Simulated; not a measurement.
# One shape, several levels: doublet GeH3F+

Aim: a comparison of 6 runs (UHF/STO-3G, U-r2SCAN/STO-3G, UBHLYP/STO-3G, UCAM-B3LYP/STO-3G, UMP2/STO-3G, UCCSDT(Q)/STO-3G) of doublet GeH3F+. 

The results are computed with an electronic-structure code.

59 further runs of the same task are left out: 11 that didn't finish, 48 set aside as unsound or not needed.

**Experimental background.**

Vibrational spectroscopy of the gas gives all six fundamentals of this C₃ᵥ molecule, here as compiled values. The Ge–H stretches lie at 2120.6 cm⁻¹ (ν₁, a₁) and 2131.8 cm⁻¹ (ν₄, e) [1]. The GeH₃ deformations follow at 859.0 cm⁻¹ (ν₂, a₁) and 874.2 cm⁻¹ (ν₅, e), the Ge–F stretch at 689.1 cm⁻¹ (ν₃, a₁) and the GeH₃ rock at 642.5 cm⁻¹ (ν₆, e) [1]. These are observed fundamentals, so they include anharmonicity. It matters most for the Ge–H stretches, where harmonic wavenumbers lie higher by very roughly 70 cm⁻¹.

Microwave and infrared spectroscopy together give a Ge–F bond length of 1.732 Å in the gas, also a compiled value [2]. Zero-point motion generally makes a bond length derived from rotational constants slightly longer than the equilibrium one, here by perhaps a few thousandths of an ångström.

Photoelectron spectroscopy of the gas gives a compiled vertical ionisation energy of 12.3 eV for the 2e orbital [3]. The label counts valence orbitals only, since an all-electron numbering would also include e orbitals of the germanium core. The matching calculated quantity is the energy difference between cation and neutral molecule, both at the neutral geometry; an adiabatic value would also include the relaxation of the cation.

Sources

[1] a printed reference work, on vibrational frequencies of small polyatomic molecules
[2] a printed reference work, on gas-phase molecular structures, bond lengths and angles
[3] a printed reference work, on photoelectron ionization energies of small inorganic molecules

The runs below aren't set against these values.

**1. The system as given**

The species is GeH3F+ (5 atoms), meant as a doublet with charge +1. As SMILES of the parent species, `[F][GeH3]`. Geometry: relaxed at PBE0-D4/def2-TZVP. That shape belongs to the parent species and isn't relaxed for this state.

Bond lengths: F1–Ge2 1.742 Å, Ge2–H3 1.533 Å, Ge2–H4 1.533 Å, Ge2–H5 1.533 Å. Angles: F1–Ge2–H3 106.2°, F1–Ge2–H4 106.2°, F1–Ge2–H5 106.3°, H3–Ge2–H4 112.5°, H3–Ge2–H5 112.5°, H4–Ge2–H5 112.5°.

**2. A single-point energy at UHF/STO-3G (run 1)**

The input, in.yaml:

```yaml
crystal:
  periodic: [false, false, false]
  atoms:
    - symbol: F
      position_ang: [-1.046500, 0.474300, 1.162200]
    - symbol: Ge
      position_ang: [0.068200, -0.041600, -0.072800]
    - symbol: H
      position_ang: [1.331000, -0.512000, 0.658600]
    - symbol: H
      position_ang: [-0.627800, -1.178000, -0.831200]
    - symbol: H
      position_ang: [0.325100, 1.183600, -0.958100]
basis:
  gaussian: {orbitals: STO-3G}
total_charge: 1
magnetization: {spin_polarized: true, initial_magnetization: 1}
hamiltonian: {xc: hf}
accuracy: high
```

The run is started by

```bash
$ dft run in.yaml --threads 1 --pin off --max-ram 2610MiB --events-out events.jsonl --progress --plain --runs-dir runs
```

Standard output:

```text
Warning: RAYON_NUM_THREADS=1 ignored (pool sized by the plan → 1); use --threads N
Functional definition: HF
  name "HF"
  exchange = exact_x
  correlation = 0
387 factors; integrals over basis functions are off by at most 2.2e-8 eV
mean field evaluation 1: about -58531.0237 eV, gradient 1.9e1 eV
mean field evaluation 2: about -58531.0569 eV, gradient 1.9e1 eV
mean field evaluation 4: about -58537.0450 eV, gradient 5.5e0 eV
mean field evaluation 8: about -58538.7000 eV, gradient 4.0e-1 eV
mean field evaluation 16: about -58538.7028 eV, gradient 3.0e-2 eV
mean field evaluation 32: about -58538.7007 eV, gradient 3.1e-3 eV
mean field evaluation 64: about -58538.7007 eV, gradient 7.9e-3 eV
mean field evaluation 96: about -58538.7007 eV, gradient 1.1e-2 eV
mean field evaluation 128: about -58538.7008 eV, gradient 2.8e-2 eV
mean field evaluation 160: about -58538.7007 eV, gradient 4.2e-4 eV
mean field evaluation 192: about -58538.7007 eV, gradient 3.0e-2 eV
mean field evaluation 224: about -58538.6715 eV, gradient 3.2e-1 eV
mean field -58538.70072756 eV, -2151.2575727813 hartree, gradient 2.1e-8 eV, S^2 0.753039; 3 other end points of the search recorded, 0 dependent functions left out
reference -58538.70072756 eV, -2151.2575727813 hartree; 22, 21 occupied and 4, 5 virtual orbitals, 387 factors
Total energy: -58538.70072756 eV, -2151.2575727813 hartree
```

Wall time 1.7 s (1 thread of Arm Neoverse V1, shared host).

**3. A single-point energy at U-r2SCAN/STO-3G (run 2)**

The input, run.yaml:

```yaml
basis:
  gaussian:
    orbitals: STO-3G
crystal:
  periodic: [false, false, false]
  atoms:
    - {symbol: F, position_ang: [-1.046500, 0.474300, 1.162200]}
    - {symbol: Ge, position_ang: [0.068200, -0.041600, -0.072800]}
    - {symbol: H, position_ang: [1.331000, -0.512000, 0.658600]}
    - {symbol: H, position_ang: [-0.627800, -1.178000, -0.831200]}
    - {symbol: H, position_ang: [0.325100, 1.183600, -0.958100]}
total_charge: 1
magnetization:
  spin_polarized: true
  initial_magnetization: 1
hamiltonian:
  xc: {name: r2SCAN}
accuracy: high
```

The run is started by

```bash
$ dft run run.yaml --threads 1 --pin off --max-ram 2610MiB --events-out events.jsonl --progress --plain --runs-dir runs
```

Standard output:

```text
Warning: RAYON_NUM_THREADS=1 ignored (pool sized by the plan → 1); use --threads N
Functional definition: r2SCAN
  name "r2SCAN"
  parameter k0 = 0.174
  parameter k1 = 0.065
  parameter a1 = 4.9479
  exchange = r2scan_x(k0 = k0, k1 = k1, a1 = a1)
  correlation = r2scan_c
387 factors; integrals over basis functions are off by at most 2.2e-8 eV
mean field evaluation 1: about -58553.6854 eV, gradient 6.9e1 eV
mean field evaluation 2: about -58419.7771 eV, gradient 1.6e2 eV
mean field evaluation 4: about -58579.3605 eV, gradient 2.7e1 eV
mean field evaluation 8: about -58585.5783 eV, gradient 8.0e-1 eV
mean field evaluation 16: about -58585.5293 eV, gradient 2.0e-2 eV
mean field evaluation 32: about -58585.5294 eV, gradient 8.2e-6 eV
mean field evaluation 64: about -58585.5296 eV, gradient 5.4e-3 eV
mean field -58585.52968994 eV, -2152.9785054071 hartree, gradient 1.4e-8 eV, S^2 0.752691; 8 other end points of the search recorded, 0 dependent functions left out
reference -58585.52969067 eV, -2152.9785054338 hartree; 22, 21 occupied and 4, 5 virtual orbitals, 387 factors
Total energy: -58585.52969067 eV, -2152.9785054338 hartree
```

Wall time 74 s (1 thread of Arm Neoverse V1, shared host); peak memory 0.23 GiB.

Run 3 isn't shown in full; the table further down has it.

**4. A single-point energy at UCAM-B3LYP/STO-3G (run 4)**

The input, molecule.yaml:

```yaml
crystal:
  periodic: [false, false, false]
  atoms:
    - {symbol: F, position_ang: [-1.046500, 0.474300, 1.162200]}
    - {symbol: Ge, position_ang: [0.068200, -0.041600, -0.072800]}
    - {symbol: H, position_ang: [1.331000, -0.512000, 0.658600]}
    - {symbol: H, position_ang: [-0.627800, -1.178000, -0.831200]}
    - {symbol: H, position_ang: [0.325100, 1.183600, -0.958100]}
basis:
  gaussian:
    orbitals: STO-3G
total_charge: 1
magnetization:
  spin_polarized: true
  initial_magnetization: 1
hamiltonian:
  xc: {name: CAM-B3LYP}
accuracy: high
```

The run is started by

```bash
$ dft run molecule.yaml --threads 1 --pin off --max-ram 2610MiB --events-out events.jsonl --progress --plain --runs-dir runs
```

Standard output, shortened:

```text
Warning: RAYON_NUM_THREADS=1 ignored (pool sized by the plan → 1); use --threads N
Functional definition: CAM-B3LYP
  name "CAM-B3LYP"
[...]
387 factors; integrals over basis functions are off by at most 2.2e-8 eV
135 factors; integrals over basis functions are off by at most 6.8e-10 eV
[...]
mean field -58584.14859088 eV, -2152.9277509526 hartree, gradient 8.9e-8 eV, S^2 0.753982; 4 other end points of the search recorded, 0 dependent functions left out
reference -58584.14860275 eV, -2152.9277513888 hartree; 22, 21 occupied and 4, 5 virtual orbitals, 387 factors
Total energy: -58584.14860275 eV, -2152.9277513888 hartree
```

Run time: 26 s. Hardware: 1 thread of Arm Neoverse V1, shared host; peak memory 0.14 GiB.

Run 5 isn't shown in full; the table further down has it.

**5. The energy at UCCSDT(Q)/STO-3G (run 6)**

Edit in.yaml of step 2 so:

```diff
@@ -17,3 +17,4 @@
 magnetization: {spin_polarized: true, initial_magnetization: 1}
-hamiltonian: {xc: hf}
+correlation: {method: ccsdt_q, frozen_orbitals: {F: 1, Ge: 9, H: 0}}
 accuracy: high
+scf: {omitted_lower_state_checks: [cluster_reference, increment]}
```

The run is started by

```bash
$ dft run in.yaml --threads 1 --pin off --max-ram 2610MiB --events-out events.jsonl --progress --plain --runs-dir runs
```

Standard output:

```text
Warning: RAYON_NUM_THREADS=1 ignored (pool sized by the plan → 1); use --threads N
[... 17 lines left out ...]
10 core orbitals not correlated: weight in the atoms' cores, before any rotation towards them, 1.000 or more for the frozen orbitals, at most 0.000 for the correlated occupied ones
[... 72 lines left out ...]
Total energy: -58540.58374684 eV, -2151.3267724636 hartree
Checks for a lower state left out: cluster_reference, increment
```

Run time: 7.2 s. Hardware: 1 thread of Arm Neoverse V1, shared host; peak memory 0.18 GiB.

**6. All runs side by side**

```tsv
run	level	frozen core orbitals	energy (Eh)	⟨S²⟩	wall time
1	UHF/STO-3G	–	-2151.257573	0.753	1.7 s
2	U-r2SCAN/STO-3G	–	-2152.978505	0.753	74 s
3	UBHLYP/STO-3G	–	-2152.958129	0.755	21 s
4	UCAM-B3LYP/STO-3G	–	-2152.927751	0.754	26 s
5	UMP2/STO-3G	10	-2151.300420	0.753	2.3 s
6	UCCSDT(Q)/STO-3G	10	-2151.326772	0.753	7.2 s
```

**7. What came out**

| quantity | value |
| --- | --- |
| run 6: total energy | -2151.32677 Eh |
| run 6: correlation energy (10 core orbitals frozen) | -69.2 mEh |
| run 6: ⟨S²⟩ of the reference determinant | 0.753 |
| run 6: T1 diagnostic | 0.025 |

Below the UHF energy at the same shape and in the same basis (STO-3G): UMP2 -42.8 mEh; UCCSDT(Q) -69.2 mEh. Totals of different functionals can't be ranked against each other. In runs 1, 2, 3, 4, 5, 6 the basis is minimal, so the values are rough. All runs together took 2.2 min, the longest 74 s.
